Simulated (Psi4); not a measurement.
**wB97M-V/6-31G(d) (spherical functions, sweep point 4) run of KBr (SMILES [K][Br])**

Aim: the vertical electron affinity of KBr at wB97M-V/6-31G* (spherical functions, sweep point 4), from 2 runs. 

The calculation is run with Psi4 1.11.

4 further runs of the same task are left out: 4 set aside as unsound or not needed.

**What is known from experiment.**

Q: How long is the bond?
A: The equilibrium K–Br separation is given as 0.282 nm in a reference work [3]. This applies to the isolated molecule, not to the crystal.

Q: How much energy is needed to break it?
A: Reference works give 3.97 eV [3], 91.5 kcal/mol [4] and 378.7 kJ/mol [2]. The first two agree within rounding, and the third is lower by about 4 kJ/mol, or 0.04 eV. Spin–orbit coupling matters more than this spread: it lowers the ground level of the free bromine atom by about 0.15 eV, so a calculation that omits it gives a dissociation energy too high by about that amount.

Q: How large is the dipole moment?
A: Two compiled magnitudes are 10.63 D [5] and 10.41 D [6]. The second is an older value, and later measurements support the first.

Q: Does the molecule bind an extra electron?
A: Yes. The compiled electron affinity of the neutral molecule is 0.642 ± 0.01 eV [1], so the anion is stable against loss of the electron.

Q: What is known of the field gradient at the bromine nucleus?
A: The quadrupole coupling constant of ⁷⁹Br has a magnitude of 10.244 MHz in a 1955 compilation [7]. Comparing it with a computed field gradient also requires the nuclear quadrupole moment of ⁷⁹Br.

Sources

[1] a printed reference work, on electron affinities of molecules and radicals
[2] a printed reference work, on melting points, boiling points and bond dissociation energies
[3] a printed reference work, on ionic bonding in diatomic molecules
[4] a printed reference work, on polar covalence and bond energies of gaseous halides
[5] a printed reference work, on molecular shape, bond polarity and dipole moments
[6] a printed reference work, on bond lengths and dipole moments of small molecules
[7] a printed reference work, on nuclear quadrupole coupling in diatomic halides

The runs below aren't set against these values.

### Step 1. The molecule

The species is KBr (2 atoms), meant as a singlet with charge 0. As SMILES, `[K][Br]`. The coordinates come from a PBE0-D4/def2-TZVP relaxation.

Bond lengths: K1–Br2 2.848 Å.

### Step 2. A single-point energy at wB97M-V/6-31G(d) (spherical functions, sweep point 4)

Input file calc.in:

```
memory 1600 mb

molecule {
  0 1
  K      1.227000    -0.459700     0.613400
  Br    -1.197500     0.399500    -0.609300
  units angstrom
  symmetry c1
}

set globals {
  puream true
  scf_type pk
  dft_radial_points 99
  dft_spherical_points 590
  d_convergence 1e-05
  e_convergence 1e-05
}

energy("wb97m-v/6-31G*")
```

The run is started by

```console
$ psi4 -n 1 calc.in calc.out
```

calc.out:

```text
[...]
  Running in c1 symmetry.
[...]
  Nuclear repulsion =  123.558984027660927
[...]
  Multiplicity = 1
[...]
  Nalpha       = 27
  Nbeta        = 27
[...]
    Number of basis functions: 54
[...]
   @RKS iter   1: -3173.28750879379595   -1.58815e+00   2.63970e-02 DIIS/ADIIS
[...]
   @RKS iter   6: -3173.64641918129155   -2.32890e-06   3.22207e-06 DIIS
[...]
    Orbital Energies [Eh]
    ---------------------
    Doubly Occupied:
       1A   -483.342562     2A   -130.174278     3A    -62.691115
       4A    -56.379812     5A    -56.379676     6A    -56.379676
       7A    -13.436380     8A    -10.713865     9A    -10.713865
      10A    -10.713190    11A     -8.773749    12A     -6.552346
      13A     -6.551299    14A     -6.551299    15A     -2.614350
      16A     -2.614009    17A     -2.614009    18A     -2.613156
      19A     -2.613146    20A     -1.535350    21A     -0.883780
      22A     -0.883780    23A     -0.882285    24A     -0.747646
      25A     -0.295573    26A     -0.285413    27A     -0.285413
[...]
  @RKS Final Energy: -3173.64641918129155
   => Energetics <=
    Nuclear Repulsion Energy =            123.5589840276609266
    One-Electron Energy =               -4656.7599890665969724
    Two-Electron Energy =                1458.4266550582219679
    DFT Exchange-Correlation Energy =     -99.0996023472482648
    Empirical Dispersion Energy =           0.0000000000000000
    VV10 Nonlocal Energy =                  0.2275331466711193
    Total Energy =                      -3173.6464191812915487
[...]
 Multipole Moments:
 ------------------------------------------------------------------------------------
     Multipole            Electronic (a.u.)      Nuclear  (a.u.)        Total (a.u.)
 ------------------------------------------------------------------------------------
 L = 1.  Multiply by 2.5417464519 to convert [e a0] to [Debye]
 Dipole X            :          0.0000000            0.0000000            0.0000000
 Dipole Y            :          0.0000000            0.0000000            0.0000000
 Dipole Z            :         -1.7902509            6.1963981            4.4061472
 Magnitude           :                                                    4.4061472
[...]
```

Wall time 6.9 s (1 thread of Intel Xeon 6975P-C (Granite Rapids), shared host); peak memory 0.54 GiB.

### Step 3. The doublet anion

Input file input.dat:

```
memory 1600 mb

molecule {
  -1 2
  K      1.227000    -0.459700     0.613400
  Br    -1.197500     0.399500    -0.609300
  units angstrom
  symmetry c1
}

set {
  basis 6-31G*
  reference uks
  puream true
  scf_type pk
  dft_radial_points 99
  dft_spherical_points 590
  d_convergence 1e-05
  e_convergence 1e-05
  maxiter 150
}

E = energy('wb97m-v')
```

The run is started by

```console
$ psi4 input.dat output.dat -n 1
```

output.dat:

```text
[...]
  Running in c1 symmetry.
[...]
  Nuclear repulsion =  123.558984027660927
[...]
  Multiplicity = 2
[...]
  Nalpha       = 28
  Nbeta        = 27
[...]
    Number of basis functions: 54
[...]
   @UKS iter   1: -3173.29386522115192   -1.59451e+00   2.64469e-02 DIIS/ADIIS
[...]
   @UKS iter   7: -3173.66100776709527   -1.20426e-06   2.21552e-06 DIIS
[...]
   @S^2 Observed:                7.503711777E-01
[...]
    Orbital Energies [Eh]
    ---------------------
    Alpha Occupied:
       1A   -483.224135     2A   -129.988210     3A    -62.572612
       4A    -56.261239     5A    -56.261239     6A    -56.261230
       7A    -13.251988     8A    -10.529280     9A    -10.529280
      10A    -10.528522    11A     -8.655173    12A     -6.433370
      13A     -6.432931    14A     -6.432931    15A     -2.495461
      16A     -2.495279    17A     -2.495279    18A     -2.494902
      19A     -2.494892    20A     -1.355071    21A     -0.706226
      22A     -0.704629    23A     -0.704629    24A     -0.627199
      25A     -0.177438    26A     -0.168735    27A     -0.168735
      28A     -0.003556
    Alpha Virtual:
[...]
  @UKS Final Energy: -3173.66100776709527
   => Energetics <=
    Nuclear Repulsion Energy =            123.5589840276609266
    One-Electron Energy =               -4664.3230350172316321
    Two-Electron Energy =                1465.9941493850180905
    DFT Exchange-Correlation Energy =     -99.1210447021099554
    Empirical Dispersion Energy =           0.0000000000000000
    VV10 Nonlocal Energy =                  0.2299385395675754
    Total Energy =                      -3173.6610077670948158
[...]
 Multipole Moments:
 ------------------------------------------------------------------------------------
     Multipole            Electronic (a.u.)      Nuclear  (a.u.)        Total (a.u.)
 ------------------------------------------------------------------------------------
 L = 1.  Multiply by 2.5417464519 to convert [e a0] to [Debye]
 Dipole X            :         -0.0000012            0.0000000           -0.0000012
 Dipole Y            :         -0.0000005            0.0000000           -0.0000005
 Dipole Z            :         -7.7506439            6.1963981           -1.5542458
 Magnitude           :                                                    1.5542458
[...]
```

It took 7.8 s on 1 thread of Intel Xeon 6975P-C (Granite Rapids), shared host; peak memory 0.54 GiB.

### Step 4. Summary of results

At wB97M-V/6-31G* (spherical functions, sweep point 4):

| quantity | value |
| --- | --- |
| singlet KBr: total energy | -3173.64642 Eh |
| singlet KBr: dipole moment | 11.20 D |
| singlet KBr: HOMO energy | -7.77 eV |
| singlet KBr: LUMO energy | -1.02 eV |
| singlet KBr: HOMO–LUMO gap | 6.74 eV |
| doublet anion: total energy | -3173.66101 Eh |
| doublet anion: HOMO energy (highest over α and β) | -0.10 eV |
| doublet anion: LUMO energy (lowest over α and β) | 2.98 eV |
| doublet anion: ⟨S²⟩ | 0.750 |
| vertical electron affinity (to the doublet anion) | 0.397 eV |

At fixed nuclei the extra electron is bound by 0.40 eV (9.2 kcal/mol). The basis has no diffuse functions, so the error can be as large as this value.
